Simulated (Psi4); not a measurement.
# SiH3Br (SiBrH3) at M06-L/pcseg-2 (sweep point 10)

Aim: the vertical ionisation energy of SiH3Br (SiBrH3) at M06-L/pcseg-2 (sweep point 10), from 2 runs. 

The calculation is run with Psi4 1.11.

4 further runs of the same task are left out: 2 that didn't finish, 2 set aside as unsound or not needed.

**Experimental background.**

All values here refer to gaseous SiH₃Br and are taken from reference compilations.

Microwave spectroscopy gives the Si–Br bond length. One compilation lists 2.210 Å [4]; another lists 2.209 Å [3], an old value that is labelled as an equilibrium length but is probably an effective one. An effective length includes zero-point motion and would normally exceed the minimum-energy distance by a few thousandths of an ångström, more than the difference between the two entries.

Four of the molecule's six fundamentals, all from vibrational spectroscopy, are given here. The two Si–H stretches nearly coincide, with the symmetric ν₁ (a₁) at 2200 cm⁻¹ and the degenerate ν₄ (e) at 2196 cm⁻¹ [2]. The symmetric SiH₃ deformation ν₂ (a₁) lies at 930 cm⁻¹, and the Si–Br stretch ν₃ (a₁) at 430 cm⁻¹ [2]. These are observed transitions, not harmonic frequencies. Anharmonicity matters most for the Si–H stretches, whose harmonic wavenumbers lie higher by roughly 80 cm⁻¹, far more than the separation of ν₁ and ν₄.

Gas-phase measurement of the electric dipole moment gives a total of 1.33 ± 0.03 D [1].

Photoelectron spectroscopy of the gas gives a Si 2p binding energy of 108.0 eV [5], quoted as one energy for the 2p level as a whole.

Sources

[1] a printed reference work, on gas-phase electric dipole moments of inorganic molecules
[2] a printed reference work, on vibrational frequencies of small polyatomic molecules
[3] a printed reference work, on microwave rotational spectra and molecular bond lengths
[4] a printed reference work, on gas-phase molecular structures of inorganic molecules
[5] a printed reference work, on core-level binding energies from photoelectron spectroscopy

This is context; the session makes no direct comparison.

**1. The molecule**

SiH3Br: 5 atoms, total charge 0, spin state singlet. As SMILES, `[H][Si]([H])([H])Br`. Geometry: relaxed at GFN2-xTB.

Bond lengths: Si1–Br2 2.210 Å, Si1–H3 1.454 Å, Si1–H4 1.454 Å, Si1–H5 1.453 Å. Angles: Br2–Si1–H3 105.6°, Br2–Si1–H4 105.6°, Br2–Si1–H5 105.7°, H3–Si1–H4 113.0°, H3–Si1–H5 113.0°, H4–Si1–H5 113.0°.

**2. A single-point energy at M06-L/pcseg-2 (sweep point 10)**

calc.py

```python
import psi4

psi4.set_memory('1600 MB')
psi4.set_num_threads(1)
psi4.core.set_output_file('output.dat', False)

geom = psi4.geometry("""
0 1
Si    -0.001670     0.001880    -0.207420
Br     0.013160    -0.019750     2.002820
H      1.396060     0.010900    -0.606440
H     -0.707900     1.215780    -0.582090
H     -0.699650    -1.208820    -0.606880
units angstrom
symmetry c1
""")

psi4.set_options({
    'basis': 'pcseg-2',
    'puream': True,
    'scf_type': 'pk',
    'dft_radial_points': 99,
    'dft_spherical_points': 590,
})

e_tot = psi4.energy('m06-l')
print(f'm06-l energy: {e_tot:.10f} Eh')
```

Started as:

```console
$ python calc.py
```

output.dat:

```text
[...]
  Running in c1 symmetry.
[...]
  Nuclear repulsion =  152.061548320894701
[...]
  Multiplicity = 1
[...]
  Nalpha       = 26
  Nbeta        = 26
[...]
    Number of basis functions: 119
[...]
   @RKS iter   1: -2865.13124341494859   -1.35704e+00   1.04507e-02 DIIS/ADIIS
[...]
   @RKS iter   8: -2865.42745102773188   -3.06868e-08   7.59485e-07 DIIS
[...]
    Orbital Energies [Eh]
    ---------------------
    Doubly Occupied:
       1A   -482.010788     2A    -65.812108     3A    -62.302132
       4A    -56.002998     5A    -56.000632     6A    -56.000631
       7A     -8.680962     8A     -6.450245     9A     -6.442199
      10A     -6.442196    11A     -5.265478    12A     -3.574748
      13A     -3.570289    14A     -3.570289    15A     -2.521081
      16A     -2.519004    17A     -2.519002    18A     -2.513056
      19A     -2.513055    20A     -0.733263    21A     -0.517334
      22A     -0.356882    23A     -0.356843    24A     -0.338366
      25A     -0.266743    26A     -0.266709
[...]
  @RKS Final Energy: -2865.42745102773188
   => Energetics <=
    Nuclear Repulsion Energy =            152.0615483208947012
    One-Electron Energy =               -4290.3810791521837018
    Two-Electron Energy =                1386.2979762040549758
    DFT Exchange-Correlation Energy =    -113.4058964004980226
    Empirical Dispersion Energy =           0.0000000000000000
    VV10 Nonlocal Energy =                  0.0000000000000000
    Total Energy =                      -2865.4274510277318768
[...]
 Multipole Moments:
 ------------------------------------------------------------------------------------
     Multipole            Electronic (a.u.)      Nuclear  (a.u.)        Total (a.u.)
 ------------------------------------------------------------------------------------
 L = 1.  Multiply by 2.5417464519 to convert [e a0] to [Debye]
 Dipole X            :          0.0672227           -0.0718286           -0.0046059
 Dipole Y            :         -0.1016907            0.1075018            0.0058111
 Dipole Z            :         10.2911185          -10.9102759           -0.6191574
 Magnitude           :                                                    0.6192018
[...]
```

Standard output:

```text
m06-l energy: -2865.4274510277 Eh
```

It took 17 s on 1 thread of Intel Xeon 6975P-C (Granite Rapids), shared host; peak memory 0.78 GiB.

**3. The doublet cation**

calc.py

```python
import psi4

psi4.set_memory(1600000000)
psi4.set_num_threads(1)
psi4.set_output_file('output.dat', False)

mol = psi4.geometry("""
1 2
Si    -0.001670     0.001880    -0.207420
Br     0.013160    -0.019750     2.002820
H      1.396060     0.010900    -0.606440
H     -0.707900     1.215780    -0.582090
H     -0.699650    -1.208820    -0.606880
units angstrom
symmetry c1
""")

psi4.set_options({
    'reference': 'uks',
    'puream': True,
    'scf_type': 'pk',
    'dft_radial_points': 99,
    'dft_spherical_points': 590,
    'maxiter': 150,
})

result = psi4.energy('m06-l/pcseg-2')
print(f'm06-l/pcseg-2 energy: {result:.10f} Eh')
```

Started as:

```console
$ python calc.py
```

output.dat:

```text
[...]
  Running in c1 symmetry.
[...]
  Nuclear repulsion =  152.061548320894701
[...]
  Multiplicity = 2
[...]
  Nalpha       = 26
  Nbeta        = 25
[...]
    Number of basis functions: 119
[...]
   @UKS iter   1: -2864.83471522380296   -1.06051e+00   9.31119e-03 ADIIS/DIIS
[...]
   @UKS iter  20: -2865.04224873185422   -8.09937e-08   9.89425e-07 DIIS
[...]
   @S^2 Observed:                7.552148846E-01
[...]
    Orbital Energies [Eh]
    ---------------------
    Alpha Occupied:
       1A   -482.334298     2A    -66.043733     3A    -62.622898
       4A    -56.326692     5A    -56.322645     6A    -56.320190
       7A     -9.000342     8A     -6.773916     9A     -6.763960
      10A     -6.755620    11A     -5.498480    12A     -3.808809
      13A     -3.803619    14A     -3.801790    15A     -2.844719
      16A     -2.843500    17A     -2.837293    18A     -2.829775
      19A     -2.828990    20A     -1.042943    21A     -0.755408
      22A     -0.618078    23A     -0.605447    24A     -0.585664
      25A     -0.561751    26A     -0.531357
    Alpha Virtual:
[...]
  @UKS Final Energy: -2865.04224873185422
   => Energetics <=
    Nuclear Repulsion Energy =            152.0615483208947012
    One-Electron Energy =               -4275.4859131458688353
    Two-Electron Energy =                1371.4851036672293958
    DFT Exchange-Correlation Energy =    -113.1029875741096333
    Empirical Dispersion Energy =           0.0000000000000000
    VV10 Nonlocal Energy =                  0.0000000000000000
    Total Energy =                      -2865.0422487318542153
[...]
 Multipole Moments:
 ------------------------------------------------------------------------------------
     Multipole            Electronic (a.u.)      Nuclear  (a.u.)        Total (a.u.)
 ------------------------------------------------------------------------------------
 L = 1.  Multiply by 2.5417464519 to convert [e a0] to [Debye]
 Dipole X            :          0.1852835           -0.0718286            0.1134548
 Dipole Y            :         -0.0918228            0.1075018            0.0156790
 Dipole Z            :          9.7925843          -10.9102759           -1.1176915
 Magnitude           :                                                    1.1235445
[...]
```

Standard output:

```text
m06-l/pcseg-2 energy: -2865.0422487319 Eh
```

Run time: 50 s. Hardware: 1 thread of Intel Xeon 6975P-C (Granite Rapids), shared host; peak memory 0.78 GiB.

**4. Results**

At M06-L/pcseg-2 (sweep point 10):

| quantity | value |
| --- | --- |
| singlet SiH3Br: total energy | -2865.42745 Eh |
| singlet SiH3Br: dipole moment | 1.57 D |
| singlet SiH3Br: HOMO energy | -7.26 eV |
| singlet SiH3Br: LUMO energy | -0.49 eV |
| singlet SiH3Br: HOMO–LUMO gap | 6.77 eV |
| doublet cation: total energy | -2865.04225 Eh |
| doublet cation: HOMO energy (highest over α and β) | -14.17 eV |
| doublet cation: LUMO energy (lowest over α and β) | -13.77 eV |
| doublet cation: ⟨S²⟩ | 0.755 |
| vertical ionisation energy (to the doublet cation) | 10.482 eV |

Removing an electron at fixed nuclei costs 10.48 eV (1011 kJ/mol). −ε(HOMO) before ionisation, 7.26 eV, is 3.22 eV below this ionisation energy.
